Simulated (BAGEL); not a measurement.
**Cl2 (chlorine) at NEVPT2(14,8)/6-31G(d) (density fitting with qzvpp-jkfit, spherical functions)**

Aim: the energy change on altering one bond length of Cl2 (chlorine) at NEVPT2(14,8)/6-31G* (density fitting with qzvpp-jkfit, spherical functions), from 2 runs. 

The results are computed with BAGEL 1.2.2.

4 further runs of the same task are left out: 1 that didn't finish, 3 set aside as unsound or not needed. Runs told in other sessions of the task aren't counted.

**Experimental background.**

Molecular chlorine, $\mathrm{Cl_2}$: measured properties

Chlorine is a diatomic gas under ordinary conditions. The values below are compiled ones from reference works and describe the gaseous molecule.

Spectroscopy gives an equilibrium bond length of $0.1989\ \mathrm{nm}$ [7]. Another compilation has $1.99\ \text{Å}$ [2], and an old value from band spectra is $1.98\ \text{Å}$ [8]. The harmonic constant of the stretching vibration is listed as $559.7\ \mathrm{cm^{-1}}$ [2]. An older spectroscopic value of $564.9\ \mathrm{cm^{-1}}$ [7] is doubtful, since it lies above the usual harmonic constant of about $560\ \mathrm{cm^{-1}}$, and the observed fundamental is lower still.

The spectroscopic dissociation energy $D_0$ is $2.481\ \mathrm{eV}$ [7]. The bond dissociation energy at $298\ \mathrm{K}$, from thermochemical data, is $58.2\ \mathrm{kcal/mol}$ [5], or about $2.5\ \mathrm{eV}$; the same figure is also tabulated simply as the bond energy [6]. The value at $298\ \mathrm{K}$ is expected to exceed $D_0$ by about $0.04\ \mathrm{eV}$, because it includes the thermal enthalpy of the atoms and the molecule. A static calculation without spin-orbit coupling should give a well deeper than $D_0$ by roughly $0.1\ \mathrm{eV}$, about one third of it from zero-point energy and the rest from the spin-orbit lowering of the two free atoms.

The first ionization energy is given as $11.48 \pm 0.01\ \mathrm{eV}$ [1] and as $11.50\ \mathrm{eV}$ [2]. For the electron affinity there are two older values, $2.44\ \mathrm{eV}$ [13] and $2.5\ \mathrm{eV}$ [12]. Both are close to the accepted adiabatic affinity of about $2.4\ \mathrm{eV}$; the vertical affinity is much smaller, as the bond lengthens considerably in the anion.

The mean polarizability volume is $4.50\ \text{Å}^3$ from molar refraction [11]. Other compiled values are $4.6 \times 10^{-30}\ \mathrm{m^3}$ [10] and an older $46.1 \times 10^{-25}\ \mathrm{cm^3}$ [9], which agree with each other at about $4.6\ \text{Å}^3$.

The molar heat capacity of the gas at constant pressure is $34.13\ \mathrm{J\,K^{-1}\,mol^{-1}}$ at $288.15\ \mathrm{K}$ and $1\ \mathrm{atm}$ [4]. At constant volume it is $6.01\ \mathrm{cal\,K^{-1}\,mol^{-1}}$ at room temperature [3], slightly below the usual value of roughly $6.1$ in the same unit.

Sources

[1] a printed reference work, on ionization potentials of molecular species
[2] a printed reference work, on atomic polarizabilities and spectroscopic constants of diatomic molecules
[3] a printed reference work, on kinetic theory and specific heats of gases
[4] a printed reference work, on heat capacities of gases and energy equipartition
[5] a printed reference work, on bond dissociation energies of gaseous molecules
[6] a printed reference work, on lone pairs, electronegativity and diatomic bond energies
[7] a printed reference work, on molecular spectroscopy data for small molecules
[8] a printed reference work, on interatomic potentials and constants of diatomic molecules
[9] a printed reference work, on high-pressure gas chromatography with supercritical mobile phases
[10] a printed reference work, on induced dipole interactions and molecular polarizabilities
[11] a printed reference work, on dipole moments and polarizabilities of small molecules
[12] a printed reference work, on ionization and excitation processes in gas plasmas
[13] a printed reference work, on molecular dipole moments, polarizabilities and electron affinities

The runs below aren't set against these values.

### Step 1. The molecule

Cl2 has 2 atoms, charge 0, and is taken as a singlet. As SMILES, `ClCl`. The shape is that of a GFN2-xTB optimisation.

Bond lengths: Cl1–Cl2 2.016 Å.

### Step 2. The energy at NEVPT2(14,8)/6-31G(d) (density fitting with qzvpp-jkfit, spherical functions)

input.json

```json
{ "bagel": [

{
  "title": "molecule",
  "basis": "6-31gs.json",
  "df_basis": "qzvpp-jkfit",
  "angstrom": "true",
  "geometry": [
    { "atom": "Cl", "xyz": [    0.859850,   -0.286310,    0.440860 ] },
    { "atom": "Cl", "xyz": [   -0.859850,    0.286310,   -0.440860 ] }
  ]
},
{
  "title": "hf"
},
{
  "title": "nevpt2",
  "nstate": 1,
  "nact": 8,
  "nclosed": 10,
  "maxiter": 200,
  "natocc": "true",
  "ncore": 10
},
{
  "title": "print",
  "file": "orbitals.molden",
  "orbitals": "true"
}

]}
```

The basis set 6-31G* is read from a file made from the Basis Set Exchange's data (not shown).

On the command line:

```console
$ BAGEL_NUM_THREADS=1 BAGEL input.json > input.out
```

The program printed:

```text
* using 1 threads per process

  ===============================================================
  ===============================================================

  *** Geometry ***

  { "atom" : "Cl", "xyz" : [      1.624881,     -0.541047,      0.833105 ] },
  { "atom" : "Cl", "xyz" : [     -1.624881,      0.541047,     -0.833105 ] },

  Number of auxiliary basis functions:      256

  Since a DF basis is specified, we compute 2- and 3-index integrals:
    o Being stored without compression. Storage requirement is 0.003 GB

  Number of basis functions:       36
  Number of electrons      :       34

    * METHOD: MOLECULE                             0.04

  *** RHF ***

  === Nuclear Repulsion ===
    75.8738341152

      * DIIS with orbital gradients will be used.

  === RHF iteration (6-31gs.json) ===
      0       -918.89903541          0.00900825           0.01
      1       -918.90816109          0.00253516           0.01
      2       -918.90892217          0.00062806           0.01
      3       -918.90899340          0.00004679           0.01
      4       -918.90899400          0.00000856           0.01
      5       -918.90899403          0.00000120           0.01
      6       -918.90899403          0.00000016           0.01
      7       -918.90899403          0.00000001           0.01
      8       -918.90899403          0.00000000           0.01
    * SCF iteration converged.

    * Permanent dipole moment:
           (    0.000000,    -0.000000,     0.000000) a.u.

    * METHOD: HF                                   0.09

    * freezing 10 orbitals
  ---------------------------
      CASSCF calculation
  ---------------------------

    * nstate   :      1
    * nclosed  :     10
    * nact     :      8
    * nvirt    :     18
  === CASSCF iteration (6-31gs.json) ===

    * Using the second-order algorithm

      0  0      -918.92770871     3.00e-03      0.01

      1  0      -918.93530133     3.65e-04      0.04

      2  0      -918.93535382     6.99e-05      0.04

      3  0      -918.93535665     2.55e-05      0.04

      4  0      -918.93535692     8.50e-06      0.04

      5  0      -918.93535695     2.73e-06      0.04

      6  0      -918.93535695     8.69e-07      0.04

      7  0      -918.93535695     2.76e-07      0.04

      8  0      -918.93535695     8.76e-08      0.04

      9  0      -918.93535695     2.78e-08      0.04

     10  0      -918.93535695     8.80e-09      0.03

    * Second-order optimization converged. *

     guess   0:   closed 1111111.             open ........

  === FCI iteration ===

      0  0      -918.90850552     2.11e-02      0.00
      1  0      -918.93438290     3.76e-03      0.00
      2  0      -918.93531546     7.71e-04      0.00
      3  0      -918.93535675     6.56e-05      0.00
      4  0      -918.93535695     5.26e-06      0.00
      5  0      -918.93535695     1.11e-06      0.00
      6  0      -918.93535695     1.53e-07      0.00
      7  0 *    -918.93535695     1.55e-11      0.00

     * ci vector, state   0, <S^2> = 0.0000
       2222222.     0.9857191810
       222222.2    -0.1598740905

  === DF-NEVPT2 calculation ===

    * 3-index integral transformation done
    * assembly done

      NEVPT2 correlation energy:   -0.2084739523      0.01

          (+0)      0.0000000000
          (+0)'     0.0000000000
          (+1)      0.0000000000
          (+1)'     0.0000000000
          (+2)      0.0000000000
          (-1)      0.0000000000
          (-1)'    -0.0540754374
          (-2)     -0.1543985149

      NEVPT2 total energy:       -919.1438309030

    * METHOD: NEVPT2                               4.91

    * METHOD: PRINT                                0.00

  ===============================================================
```

Wall time 5.4 s (1 thread of Arm Neoverse V2, shared host); peak memory 0.46 GiB.

### Step 3. The distorted shape at the same level

input.json

```json
{ "bagel": [

{
  "title": "molecule",
  "basis": "6-31gs.json",
  "df_basis": "qzvpp-jkfit",
  "angstrom": true,
  "geometry": [
    { "atom": "Cl", "xyz": [    1.117844,   -0.372216,    0.573138 ] },
    { "atom": "Cl", "xyz": [   -0.859850,    0.286310,   -0.440860 ] }
  ]
},
{
  "title": "hf"
},
{
  "title": "casscf",
  "nstate": 1,
  "nact": 8,
  "nclosed": 10,
  "maxiter": 200,
  "natocc": true
},
{
  "title": "nevpt2",
  "nstate": 1,
  "nact": 8,
  "nclosed": 10,
  "maxiter": 200,
  "natocc": true,
  "ncore": 10
},
{
  "title": "print",
  "file": "orbitals.molden",
  "orbitals": true
}

]}
```

The basis set 6-31G* is read from a file made from the Basis Set Exchange's data (not shown).

On the command line:

```console
$ BAGEL_NUM_THREADS=1 BAGEL input.json > input.out
```

The program printed:

```text
* using 1 threads per process

  ===============================================================
  ===============================================================

  *** Geometry ***

  { "atom" : "Cl", "xyz" : [      2.112419,     -0.703386,      1.083074 ] },
  { "atom" : "Cl", "xyz" : [     -1.624881,      0.541047,     -0.833105 ] },

  Number of auxiliary basis functions:      256

  Since a DF basis is specified, we compute 2- and 3-index integrals:
    o Being stored without compression. Storage requirement is 0.003 GB

  Number of basis functions:       36
  Number of electrons      :       34

    * METHOD: MOLECULE                             0.04

  *** RHF ***

  === Nuclear Repulsion ===
    65.9759458270

      * DIIS with orbital gradients will be used.

  === RHF iteration (6-31gs.json) ===
      0       -918.87612832          0.00622254           0.01
      1       -918.88202569          0.00159858           0.01
      2       -918.88241394          0.00039700           0.01
      3       -918.88244979          0.00002456           0.01
      4       -918.88244993          0.00000432           0.01
      5       -918.88244994          0.00000057           0.01
      6       -918.88244994          0.00000013           0.01
      7       -918.88244994          0.00000002           0.01
      8       -918.88244994          0.00000000           0.01
    * SCF iteration converged.

    * Permanent dipole moment:
           (   -0.000000,     0.000000,    -0.000000) a.u.

    * METHOD: HF                                   0.09

  ---------------------------
      CASSCF calculation
  ---------------------------

    * nstate   :      1
    * nclosed  :     10
    * nact     :      8
    * nvirt    :     18
  === CASSCF iteration (6-31gs.json) ===

    * Using the second-order algorithm

      0  0      -918.91934467     4.97e-03      0.01

      1  0      -918.92675069     3.08e-04      0.04

      2  0      -918.92676486     3.34e-05      0.03

      3  0      -918.92676511     8.43e-06      0.04

      4  0      -918.92676512     2.02e-06      0.04

      5  0      -918.92676512     4.58e-07      0.04

      6  0      -918.92676512     1.02e-07      0.03

      7  0      -918.92676512     2.25e-08      0.03

      8  0      -918.92676512     4.98e-09      0.05

    * Second-order optimization converged. *

     guess   0:   closed 1111111.             open ........

  === FCI iteration ===

      0  0      -918.88086754     2.25e-02      0.00
      1  0      -918.92423131     5.37e-03      0.00
      2  0      -918.92666417     1.08e-03      0.00
      3  0      -918.92676333     1.79e-04      0.00
      4  0      -918.92676507     2.46e-05      0.00
      5  0      -918.92676511     4.43e-06      0.00
      6  0      -918.92676512     9.32e-07      0.00
      7  0 *    -918.92676512     7.15e-11      0.00

     * ci vector, state   0, <S^2> = 0.0000
       2222222.    -0.9628633713
       222222.2     0.2641766808

    * METHOD: CASSCF                               0.32

    * freezing 10 orbitals

  === DF-NEVPT2 calculation ===

    * 3-index integral transformation done
    * assembly done

      NEVPT2 correlation energy:   -0.2028474724      0.01

          (+0)      0.0000000000
          (+0)'     0.0000000000
          (+1)      0.0000000000
          (+1)'     0.0000000000
          (+2)      0.0000000000
          (-1)      0.0000000000
          (-1)'    -0.0513790714
          (-2)     -0.1514684010

      NEVPT2 total energy:       -919.1296125881

    * METHOD: NEVPT2                               4.67

    * METHOD: PRINT                                0.00

  ===============================================================
```

It took 5.4 s on 1 thread of Arm Neoverse V2, shared host; peak memory 0.46 GiB.

### Step 4. Summary of results

Level: NEVPT2(14,8)/6-31G* (density fitting with qzvpp-jkfit, spherical functions), 10 core orbitals frozen.

| quantity | value |
| --- | --- |
| first shape: total energy | -919.14383 Eh |
| distorted shape: total energy | -919.12961 Eh |
| energy change with the Cl1–Cl2 bond stretched from 2.016 to 2.318 Å | 0.387 eV |

In words: With the Cl1–Cl2 bond stretched from 2.016 to 2.318 Å the energy rises by 0.39 eV (8.9 kcal/mol). The first shape isn't relaxed at this level, so the change isn't measured from a minimum.
